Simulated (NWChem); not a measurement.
**CS (carbon monosulfide): levels of theory compared**

Aim: a comparison of 6 runs (HF/STO-3G, HF/cc-pVTZ, BHLYP/cc-pVTZ, PBE/cc-pVTZ, PBE0/cc-pVTZ, MP2/pcseg-2) of CS (carbon monosulfide). 

The calculation is run with NWChem 7.3.0.

**What is known from experiment.**

Carbon monosulfide is a diatomic molecule, described here in the gas phase. The values are compiled ones from reference works.

The equilibrium distance between carbon and sulfur is given as 1.53 Å [5], and a second compilation puts the bond length at 1.5349 Å [7], which rounds to the same figure. The rotational constant of the vibrational ground state, B₀, is 0.817085 cm⁻¹ [9]. Zero-point vibration makes B₀ smaller, by roughly 0.4 %, than the constant Bₑ that follows from a calculated equilibrium bond length.

The electric dipole moment is listed as 1.958 D [4] and as 1.98 D [5], a difference of about 0.02 D.

For the first ionisation energy, one compilation gives 11.33 ± 0.01 eV [1] and another 11.71 eV [2]. The higher figure is an old one and lies well above the usual value of about 11.3 eV, so the lower is to be preferred. Electron spectroscopy gives a vertical ionisation energy of 11.4 eV for the outermost valence shell [3]; this refers to ionisation at the geometry of the neutral molecule, and is to be compared with a calculation in which the ion is not allowed to relax. The electron affinity is small, at 0.21 eV [6] or 0.20 eV [2].

The energy needed to break the molecule into its atoms is listed as 173.6 ± 3.5 kcal/mol [7], an old value; more recent work places it slightly lower. The proton affinity, which measures the energy released when the gaseous molecule takes up a proton, is 791.5 kJ/mol [8].

Sources

[1] a printed reference work, on ionization potentials of gas-phase molecules
[2] a printed reference work, on absolute electronegativity and hardness of atoms and ligands
[3] a printed reference work, on molecular photoionization in astrophysics and aeronomy
[4] a printed reference work, on electric dipole moments of small molecules
[5] a printed reference work, on bond lengths and dipole moments of small molecules
[6] a printed reference work, on molecular dipole moments, polarizabilities and electron affinities
[7] a printed reference work, on bond lengths and energies of heteronuclear diatomics
[8] a printed reference work, on gas-phase proton affinities of small molecules
[9] a printed reference work, on infrared, rotational and Raman spectroscopy of small molecules

This is context; the session makes no direct comparison.

## 1. The molecule

CS has 2 atoms, charge 0, and is taken as a singlet. As SMILES, `[C-]#[S+]`. The bond length is the measured one.

Bond lengths: C1–S2 1.535 Å.

## 2. Energy and forces at HF/STO-3G (run 1)

calc.nw

```
echo
start calc
memory 2200 mb

geometry noautosym nocenter noautoz
  C      0.000000     0.000000     0.000000
  S      0.000000     0.000000     1.534941
end

basis spherical bse
  * library STO-3G
end

scf
  thresh 1e-08
  maxiter 80
end

task scf gradient
```

Launch:

```sh
$ nwchem calc.nw > calc.out
```

The log of the run:

```text
[...]
  functions       =    14
[...]
  wavefunction    = RHF
[...]
         Total SCF energy =   -430.471303804367
      One-electron energy =   -663.173150464302
      Two-electron energy =    199.605450183477
 Nuclear repulsion energy =     33.096396476458
        Time for solution =      0.1s
[...]
                         RHF ENERGY GRADIENTS
    atom               coordinates                        gradient
                 x          y          z           x          y          z
   1 C       0.000000   0.000000   0.000000    0.000000   0.000000  -0.023875
   2 S       0.000000   0.000000   2.900618   -0.000000  -0.000000   0.023875
[...]
```

Run time: 0.62 s. Hardware: 1 thread of Intel Xeon 6975P-C (Granite Rapids), shared host; peak memory 0.1 GiB.

## 3. Energy and forces at HF/cc-pVTZ (run 2)

cs.nw

```
start cs
title "carbon monosulfide"
memory 2200 mb

geometry units angstroms noautosym nocenter noautoz
C        0.000000       0.000000       0.000000
S        0.000000       0.000000       1.534941
end

basis spherical bse
* library cc-pVTZ
end

scf
thresh 1e-08
maxiter 80
end

task scf gradient
```

Launch:

```sh
$ nwchem cs.nw > cs.out
```

The log of the run:

```text
[...]
  functions       =    64
[...]
  wavefunction    = RHF
[...]
         Total SCF energy =   -435.352687167337
      One-electron energy =   -665.696837811287
      Two-electron energy =    197.247754167492
 Nuclear repulsion energy =     33.096396476458
        Time for solution =     11.6s
[...]
                         RHF ENERGY GRADIENTS
    atom               coordinates                        gradient
                 x          y          z           x          y          z
   1 C       0.000000   0.000000   0.000000   -0.000000  -0.000000  -0.023241
   2 S       0.000000   0.000000   2.900618    0.000000   0.000000   0.023241
[...]
```

It took 18 s on 1 thread of Intel Xeon 6975P-C (Granite Rapids), shared host; peak memory 0.11 GiB.

Runs 3 to 5 aren't shown in full; the table further down has their settings and results.

## 4. Energy and forces at MP2/pcseg-2 (run 6)

cs.nw

```
start cs
title "carbon monosulfide"
memory total 2200 mb
charge 0

geometry noautosym nocenter noautoz
  C     0.000000    0.000000    0.000000
  S     0.000000    0.000000    1.534941
end

basis spherical bse
  * library pcseg-2
end

scf
  thresh 1e-08
  maxiter 80
end

mp2
  freeze core 6
  tight
end

task mp2 gradient
```

Launch:

```sh
$ nwchem cs.nw > cs.out
```

The log of the run:

```text
[...]
  functions       =    64
[...]
  wavefunction    = RHF
[...]
         Total SCF energy =   -435.344964724418
      One-electron energy =   -665.847410443582
      Two-electron energy =    197.406049242706
 Nuclear repulsion energy =     33.096396476458
        Time for solution =      6.2s
[...]
          Total MP2 energy          -435.637563477023
[...]
                         mp2 ENERGY GRADIENTS
    atom               coordinates                        gradient
                 x          y          z           x          y          z
   1 C       0.000000   0.000000   0.000000   -0.000000  -0.000000  -0.000479
   2 S       0.000000   0.000000   2.900618    0.000000   0.000000   0.000479
[...]
```

Wall time 16 s (1 thread of Intel Xeon 6975P-C (Granite Rapids), shared host); peak memory 0.14 GiB.

## 5. The series

```
run          level  iteration cap  module  energy (Eh)  dipole moment (D)  HOMO energy (eV)  LUMO energy (eV)  wall time
  1      HF/STO-3G             80     scf  -430.471304               0.93             -9.27              6.84     0.62 s
  2     HF/cc-pVTZ             80     scf  -435.352687               1.56            -12.57              1.67       18 s
  3  BHLYP/cc-pVTZ            100     dft  -436.214216               1.78            -10.34             -1.11       16 s
  4    PBE/cc-pVTZ            100     dft  -436.022423               1.92             -7.29             -3.28       16 s
  5   PBE0/cc-pVTZ            100     dft  -436.049643               1.86             -8.85             -2.26       16 s
  6    MP2/pcseg-2             80     mp2  -435.637563               2.28            -12.61              1.51       16 s
```

## 6. What came out

| quantity | value |
| --- | --- |
| run 6: total energy | -435.63756 Eh |
| run 6: dipole moment (of the density that the program reports) | 2.28 D |
| run 6: HOMO energy (Hartree–Fock orbitals) | -12.61 eV |
| run 6: LUMO energy (Hartree–Fock orbitals) | 1.51 eV |
| run 6: HOMO–LUMO gap (Hartree–Fock orbitals) | 14.12 eV |
| run 6: correlation energy (6 core orbitals frozen) | -292.6 mEh |
| run 6: largest force on an atom | 0.025 eV/Å |

In words: The dipole moment (its size) runs from 0.93 D (HF/STO-3G) to 2.28 D (MP2/pcseg-2). The two ends differ in method and basis. Over runs 1, 2, 3, 4, 5 the HOMO–LUMO gap runs from 4.01 eV (PBE/cc-pVTZ) to 16.11 eV (HF/STO-3G). Totals of different functionals can't be ranked against each other. In run 1 the basis is minimal, so the values are rough. All runs together took 82 s, the longest 18 s.
